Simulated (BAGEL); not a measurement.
# AlO (SMILES [O]=[Al]): a first try and a second

Wanted: the energy of AlO, ROHF/6-31G* (density fitting with cc-pvqz-jkfit, spherical functions).

The calculation is run with BAGEL 1.2.2.

2 further runs of the same task are left out: 2 set aside as unsound or not needed.

**Experimental background.**

Q: How long is the bond?
A: A compiled value for the doublet Σ ground state is 1.6176 Å [4].

Q: What is known of its rotation and vibration?
A: For ²⁷Al¹⁶O in its ²Σ⁺ ground state, the compiled equilibrium rotational constant B_e is 0.6413856 cm⁻¹ [5]. The harmonic wavenumber ω_e is given as 979.49 cm⁻¹ [5] and 979.2 cm⁻¹ [1]. Both are harmonic constants, to be set beside a harmonic calculation; anharmonicity puts the observed fundamental lower by roughly 14 cm⁻¹.

Q: How strong is the bond?
A: Compiled spectroscopic data give D₀ = 4.23 × 10⁴ cm⁻¹, counted from the ground vibrational state [1]; this is about 5.2 eV. Two older compiled values lie on either side, at 106 kcal/mol (about 4.6 eV) [2] and 5.98 eV [3]. The first is preferred, since later determinations fall near 5.3 eV and the older two miss them widely.

Q: What separates D₀ from a calculated well depth?
A: Zero-point energy makes the well depth larger than D₀ by about 0.06 eV. A calculation without spin-orbit coupling adds roughly 0.02 eV more, because it misses the lowering of the separated atoms.

Q: What is the enthalpy of formation?
A: Compiled values for the gas are 91.2 kJ/mol [6] and 83.68 kJ/mol [7]. Both are old, and later evaluations are lower, near 67 kJ/mol.

Sources

[1] a printed reference work, on spectroscopic constants of ground-state diatomic molecules
[2] a printed reference work, on flame atomization and dissociation of metal compounds
[3] a printed reference work, on flame emission and atomic absorption spectrometry
[4] a printed reference work, on bond properties of heteronuclear diatomic molecules
[5] a printed reference work, on spectroscopic constants of diatomic molecules
[6] a printed reference work, on standard thermodynamic properties of inorganic substances
[7] a printed reference work, on thermochemical data of aluminium and boron compounds

This is context; the session makes no direct comparison.

**1. The structure to begin with**

AlO: 2 atoms, total charge 0, spin state doublet. SMILES: `[O]=[Al]`. The shape is that of a PBE0-D4/def2-TZVP optimisation.

Bond lengths: O1–Al2 1.620 Å.

**2. First attempt**

File job.json:

```json
{ "bagel" : [

{
  "title" : "molecule",
  "basis" : "6-31gs.json",
  "df_basis" : "cc-pvqz-jkfit",
  "angstrom" : true,
  "geometry" : [
    { "atom" : "O", "xyz" : [       0.000000,       0.000000,      -0.024920 ] },
    { "atom" : "Al", "xyz" : [       0.000000,       0.000000,       1.594970 ] }
  ]
},

{
  "title" : "uhf",
  "nopen" : 1
},

{
  "title" : "print",
  "file" : "orbitals.molden",
  "orbitals" : true
}

]}
```

The basis set 6-31G* is read from a file made from the Basis Set Exchange's data (not shown).

Run with:

```console
$ BAGEL_NUM_THREADS=1 BAGEL job.json > job.out
```

Output:

```text
* using 1 threads per process

  ===============================================================
  ===============================================================

  *** Geometry ***

  { "atom" : "O", "xyz" : [      0.000000,      0.000000,     -0.047092 ] },
  { "atom" : "Al", "xyz" : [      0.000000,      0.000000,      3.014056 ] },

  Number of auxiliary basis functions:      254

  Since a DF basis is specified, we compute 2- and 3-index integrals:
    o Being stored without compression. Storage requirement is 0.002 GB

  Number of basis functions:       32
  Number of electrons      :       21

    * METHOD: MOLECULE                             0.04

  *** Open-shell HF ***

  === Nuclear Repulsion ===
    33.9741772032

      * DIIS with orbital gradients will be used.

  === UHF iteration (6-31gs.json) ===
      0       -316.32972182          0.11737123           0.01
      1       -315.43448727          0.25391690           0.01
      2       -315.51819119          0.21108326           0.01
      3       -316.69415556          0.00951596           0.01
      4       -316.70329451          0.00358229           0.01
      5       -316.70584085          0.00146620           0.01
      6       -316.70659971          0.00122642           0.01
      7       -316.70700236          0.00130062           0.01
      8       -316.70657126          0.00109798           0.01
      9       -316.70650462          0.00119428           0.01
     10       -316.69361643          0.01586531           0.01
     11       -316.69942444          0.00916624           0.01
     12       -316.69989237          0.00830569           0.01
     13       -316.70895827          0.00247200           0.01
     14       -316.70681861          0.00174992           0.01
     15       -316.70701147          0.00214801           0.01
     16       -316.71159774          0.00326341           0.01
     17       -316.71062507          0.00434926           0.01
     18       -316.70425156          0.00195570           0.01
     19       -316.69304008          0.01410023           0.01
     20       -316.70284090          0.00296786           0.01
     21       -316.68763201          0.01914110           0.01
     22       -316.70083629          0.00668930           0.01
     23       -316.70365514          0.00364101           0.01
     24       -316.70392470          0.00392303           0.01
     25       -316.70591786          0.00227548           0.01
     26       -316.70918041          0.00392277           0.01
[... 60 lines of this table left out ...]
     87       -316.70663568          0.00297378           0.01
     88       -316.70665893          0.00100062           0.01
     89       -316.70345686          0.00651302           0.01
     90       -316.70332898          0.00380482           0.01
     91       -316.69957178          0.00615658           0.01
     92       -316.69546723          0.01256555           0.01
     93       -316.69670367          0.00752201           0.01
     94       -316.69872538          0.00308715           0.01
     95       -316.69826518          0.00301619           0.01
     96       -316.70135197          0.00060636           0.01
     97       -316.70334569          0.00344815           0.01
     98       -316.70198106          0.00256302           0.01
     99       -316.70233147          0.00508609           0.01
    * Max iteration reached in SCF.

    * S^2 (UHF) is 0.8171

    * Permanent dipole moment:
           (    0.000000,    -0.000000,    -2.159426) a.u.

    * METHOD: UHF                                  0.86

    * METHOD: PRINT                                0.00

  ===============================================================
```

Run time: 1 s. Hardware: 1 thread of Arm Neoverse V1, shared host.

**3. What went wrong**

No converged result was reached.

Among its listed settings the sound run differs in this, and the input shows the rest: reference ROHF in place of UHF. The next try takes another reference, ROHF in place of UHF: a different method, not a cure for the first.

**4. Second attempt**

File hf.json:

```json
{ "bagel" : [

{
  "title" : "molecule",
  "basis" : "6-31gs.json",
  "df_basis" : "cc-pvqz-jkfit",
  "angstrom" : true,
  "geometry" : [
    { "atom" : "O", "xyz" : [    0.000000,    0.000000,   -0.024920 ] },
    { "atom" : "Al", "xyz" : [    0.000000,    0.000000,    1.594970 ] }
  ]
},
{
  "title" : "rohf",
  "nopen" : 1
},
{
  "title" : "print",
  "file" : "orbitals.molden",
  "orbitals" : true
}

]}
```

The basis set 6-31G* is read from a file made from the Basis Set Exchange's data (not shown).

Run with:

```console
$ BAGEL_NUM_THREADS=1 BAGEL hf.json > hf.out
```

Output:

```text
* using 1 threads per process

  ===============================================================
  ===============================================================

  *** Geometry ***

  { "atom" : "O", "xyz" : [      0.000000,      0.000000,     -0.047092 ] },
  { "atom" : "Al", "xyz" : [      0.000000,      0.000000,      3.014056 ] },

  Number of auxiliary basis functions:      254

  Since a DF basis is specified, we compute 2- and 3-index integrals:
    o Being stored without compression. Storage requirement is 0.002 GB

  Number of basis functions:       32
  Number of electrons      :       21

    * METHOD: MOLECULE                             0.04

  *** Open-shell HF ***

  === Nuclear Repulsion ===
    33.9741772032

      * DIIS with orbital gradients will be used.

  === ROHF iteration (6-31gs.json) ===
      0       -316.32972182          0.11737123           0.01
      1       -315.40678210          0.25629218           0.01
      2       -315.47739096          0.21234536           0.01
      3       -316.69293395          0.01020159           0.01
      4       -316.69876404          0.00388388           0.01
      5       -316.70060357          0.00133706           0.01
      6       -316.70086670          0.00056716           0.01
      7       -316.70093550          0.00042841           0.01
      8       -316.70097470          0.00035183           0.01
      9       -316.70100233          0.00039556           0.01
     10       -316.70102825          0.00014838           0.01
     11       -316.70109278          0.00009689           0.01
     12       -316.70115180          0.00004033           0.01
     13       -316.70112662          0.00001241           0.01
     14       -316.70113914          0.00000521           0.01
     15       -316.70113849          0.00000069           0.01
     16       -316.70113774          0.00000015           0.01
     17       -316.70113785          0.00000004           0.01
     18       -316.70113783          0.00000003           0.01
     19       -316.70113782          0.00000000           0.01
    * SCF iteration converged.

    * S^2 (ROHF) is 0.7500

    * Permanent dipole moment:
           (    0.000000,    -0.000000,    -2.241459) a.u.

    * METHOD: ROHF                                 0.20

    * METHOD: PRINT                                0.00

  ===============================================================
```

Run time: 0.38 s. Hardware: 1 thread of Arm Neoverse V1, shared host.

**5. Summary of results**

At ROHF/6-31G* (density fitting with cc-pvqz-jkfit, spherical functions):

| quantity | value |
| --- | --- |
| total energy | -316.70114 Eh |
| dipole moment | 5.70 D |
| ⟨S²⟩ | 0.750 |
